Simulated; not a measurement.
**PH (SMILES [PH]) at 6 levels**

Wanted: a comparison of 6 runs (UHF/cc-pVDZ, U-r2SCAN0/3-21G, U-wB97X/cc-pVDZ, RPA@PBE/3-21G, RPA@PBE/cc-pVDZ, UCCSD/cc-pVDZ) of PH. 

The results are computed with an electronic-structure code.

57 further runs of the same task are left out: 57 set aside as unsound or not needed.

**What is known from experiment.**

The values here are for the free PH radical in the gas phase and its deuterated form PD, all taken from reference works. For the X ³Σ⁻ ground state, an equilibrium P–H bond length of 1.422 Å is tabulated [2]. Rotational analysis of the emission bands of ³¹P²H gives r₀ = 1.429 Å in the same state and 1.461 Å in the excited A ³Π state [3], so the bond lengthens by 0.032 Å on excitation. The r₀ values are effective lengths for the lowest vibrational level and include zero-point motion, which makes them longer than the equilibrium length by roughly 0.01 Å.

The rotational constants B₀, from the electronic emission spectrum, are 8.412 cm⁻¹ (X ³Σ⁻) and 8.025 cm⁻¹ (A ³Π) for ³¹P¹H, and 4.363 and 4.175 cm⁻¹ for the same two states of ³¹P²H [3]. Deuteration nearly halves B₀ because it almost doubles the reduced mass, while the drop from X to A in both isotopologues reflects the longer bond of the excited state. These constants also refer to the lowest vibrational level, and so lie slightly below the equilibrium constants.

The harmonic frequency ωₑ of the ground state is tabulated as 2380 cm⁻¹ [2], but this is an old value, and later measurements give about 2365 cm⁻¹. The electron affinity of the neutral radical is 1.03 eV [1].

Sources

[1] a printed reference work, on molecular dipole moments, polarizabilities and electron affinities
[2] a printed reference work, on ab initio calculations of small molecule properties
[3] a printed reference work, on spectroscopic constants of diatomic molecules

The runs below aren't set against these values.

## (1) The molecule

PH has 2 atoms, charge 0, and is taken as a triplet. SMILES: `[PH]`. The H2–P1 distance was set to 2.099 Å, away from the relaxed value.

## (2) A single-point energy at UHF/cc-pVDZ (run 1)

Contents of in.yaml:

```yaml
crystal:
  periodic: [false, false, false]
  atoms:
    - {symbol: P, position_ang: [0.000000, 0.000000, -0.699530]}
    - {symbol: H, position_ang: [0.000000, 0.000000, 1.399070]}
basis:
  gaussian:
    orbitals: cc-pVDZ
magnetization:
  spin_polarized: true
  initial_magnetization: 2
accuracy: high
hamiltonian:
  xc: hf
```

Launch:

```
$ dft run in.yaml --threads 1 --pin off --max-ram 2610MiB --events-out events.jsonl --progress --plain --runs-dir runs
```

Standard output:

```text
Warning: RAYON_NUM_THREADS=1 ignored (pool sized by the plan → 1); use --threads N
Functional definition: HF
  name "HF"
  exchange = exact_x
  correlation = 0
403 factors; integrals over basis functions are off by at most 3.6e-9 eV
mean field evaluation 1: about -9284.5091 eV, gradient 4.8e0 eV
mean field evaluation 2: about -9284.5104 eV, gradient 4.8e0 eV
mean field evaluation 4: about -9284.8405 eV, gradient 1.0e0 eV
mean field evaluation 8: about -9284.7385 eV, gradient 3.2e-1 eV
mean field evaluation 16: about -9285.2003 eV, gradient 1.6e-8 eV
mean field evaluation 32: about -9285.2003 eV, gradient 1.4e-8 eV
mean field -9285.20026560 eV, -341.2248160259 hartree, gradient 2.9e-8 eV, S^2 2.507115; 1 other end points of the search recorded, 0 dependent functions left out
reference -9285.20026560 eV, -341.2248160259 hartree; 9, 7 occupied and 14, 16 virtual orbitals, 403 factors
Total energy: -9285.20026560 eV, -341.2248160259 hartree
```

Run time: 0.22 s. Hardware: 1 thread of Arm Neoverse V1, shared host.

## (3) A single-point energy at U-r2SCAN0/3-21G (run 2)

Contents of job.yaml:

```yaml
crystal:
  periodic: [false, false, false]
  atoms:
    - {symbol: P, position_ang: [0.000000, 0.000000, -0.699530]}
    - {symbol: H, position_ang: [0.000000, 0.000000, 1.399070]}
basis:
  gaussian:
    orbitals: 3-21G.json
accuracy: high
hamiltonian:
  xc: {name: r2SCAN0}
magnetization:
  spin_polarized: true
  initial_magnetization: 2
```

The basis set 3-21G is read from a file made from the Basis Set Exchange's data (not shown).

Launch:

```
$ dft run job.yaml --threads 1 --pin off --max-ram 2610MiB --events-out events.jsonl --progress --plain --runs-dir runs
```

Standard output:

```text
Warning: RAYON_NUM_THREADS=1 ignored (pool sized by the plan → 1); use --threads N
Functional definition: r2SCAN0
  name "r2SCAN0"
  parameter a = 0.25
  parameter k0 = 0.174
  parameter k1 = 0.065
  parameter a1 = 4.9479
  exchange = (1 - a)*r2scan_x(k0 = k0, k1 = k1, a1 = a1) + a*exact_x
  correlation = r2scan_c
273 factors; integrals over basis functions are off by at most 2.8e-9 eV
mean field evaluation 1: about -9252.8047 eV, gradient 1.6e0 eV
mean field evaluation 2: about -9252.8506 eV, gradient 8.6e-1 eV
mean field evaluation 4: about -9252.8950 eV, gradient 5.7e-1 eV
mean field evaluation 8: about -9252.9601 eV, gradient 4.5e-2 eV
mean field evaluation 16: about -9252.9602 eV, gradient 1.0e-5 eV
mean field -9252.96024897 eV, -340.0400172680 hartree, gradient 7.5e-9 eV, S^2 2.226277; 0 other end points of the search recorded, 0 dependent functions left out
reference -9252.96024967 eV, -340.0400172937 hartree; 9, 7 occupied and 6, 8 virtual orbitals, 273 factors
Total energy: -9252.96024967 eV, -340.0400172937 hartree
```

Wall time 2.2 s (1 thread of Arm Neoverse V1, shared host); peak memory 0.14 GiB.

## (4) The energy at U-wB97X/cc-pVDZ (run 3)

Contents of run.yaml:

```yaml
crystal:
  periodic: [false, false, false]
  atoms:
    - {symbol: P, position_ang: [0.000000, 0.000000, -0.699530]}
    - {symbol: H, position_ang: [0.000000, 0.000000, 1.399070]}
basis:
  gaussian: {orbitals: cc-pVDZ}
accuracy: high
magnetization: {spin_polarized: true, initial_magnetization: 2}
hamiltonian: {xc: {name: wB97X}}
```

Launch:

```
$ dft run run.yaml --threads 1 --pin off --max-ram 2610MiB --events-out events.jsonl --progress --plain --runs-dir runs
```

Standard output, shortened:

```text
Warning: RAYON_NUM_THREADS=1 ignored (pool sized by the plan → 1); use --threads N
Functional definition: wB97X
  name "wB97X"
[...]
      + exact_x_lr(omega)
[...]
      + integral(e_c_pw_opposite_spin*poly(b97_u_opposite, 1, cos1, cos2, cos3, cos4))
403 factors; integrals over basis functions are off by at most 3.6e-9 eV
131 factors; integrals over basis functions are off by at most 2.0e-9 eV
[...]
mean field -9300.83786720 eV, -341.7994872853 hartree, gradient 5.5e-8 eV, S^2 2.078480; 2 other end points of the search recorded, 0 dependent functions left out
reference -9300.83786624 eV, -341.7994872498 hartree; 9, 7 occupied and 14, 16 virtual orbitals, 403 factors
Total energy: -9300.83786624 eV, -341.7994872498 hartree
```

Wall time 6 s (1 thread of Arm Neoverse V1, shared host); peak memory 0.22 GiB.

Runs 4 to 5 aren't shown in full; the table further down has their settings and results.

## (5) A single-point energy at UCCSD/cc-pVDZ (run 6)

Contents of run.yaml:

```yaml
crystal:
  periodic: [false, false, false]
  atoms:
    - {symbol: P, position_ang: [0.000000, 0.000000, -0.699530]}
    - {symbol: H, position_ang: [0.000000, 0.000000, 1.399070]}
basis:
  gaussian:
    orbitals: cc-pVDZ
magnetization:
  spin_polarized: true
  initial_magnetization: 2
correlation:
  method: ccsd
  frozen_orbitals: {H: 0, P: 5}
accuracy: high
scf:
  omitted_lower_state_checks: [cluster_reference, increment]
```

Launch:

```
$ dft run run.yaml --threads 1 --pin off --max-ram 2610MiB --events-out events.jsonl --progress --plain --runs-dir runs
```

Standard output:

```text
Warning: RAYON_NUM_THREADS=1 ignored (pool sized by the plan → 1); use --threads N
[... 13 lines left out ...]
5 core orbitals not correlated: weight in the atoms' cores, before any rotation towards them, 1.000 or more for the frozen orbitals, at most 0.000 for the correlated occupied ones
[... 30 lines left out ...]
Total energy: -9288.10065190 eV, -341.3314032565 hartree
Checks for a lower state left out: cluster_reference, increment
```

It took 0.4 s on 1 thread of Arm Neoverse V1, shared host.

## (6) Overview of the runs

| run | level | frozen core orbitals | energy (Eh) | ⟨S²⟩ | wall time |
| --- | --- | --- | --- | --- | --- |
| 1 | UHF/cc-pVDZ | – | -341.224816 | 2.507 | 0.22 s |
| 2 | U-r2SCAN0/3-21G | – | -340.040017 | 2.226 | 2.2 s |
| 3 | U-wB97X/cc-pVDZ | – | -341.799487 | 2.078 | 6 s |
| 4 | RPA@PBE/3-21G | 5 | -339.585775 | 2.045 | 0.7 s |
| 5 | RPA@PBE/cc-pVDZ | 5 | -341.393013 | 2.037 | 1.2 s |
| 6 | UCCSD/cc-pVDZ | 5 | -341.331403 | 2.507 | 0.4 s |

## (7) What came out

| quantity | value |
| --- | --- |
| run 6: total energy | -341.33140 Eh |
| run 6: correlation energy (5 core orbitals frozen) | -106.6 mEh |
| run 6: ⟨S²⟩ of the reference determinant | 2.507 |
| run 6: T1 diagnostic | 0.073 |

What this shows: Totals of different functionals can't be ranked against each other. Spin contamination of the reference: run 1 ⟨S²⟩ = 2.51, run 6 ⟨S²⟩ = 2.51, run 2 ⟨S²⟩ = 2.23. All runs together took 11 s, the longest 6 s.
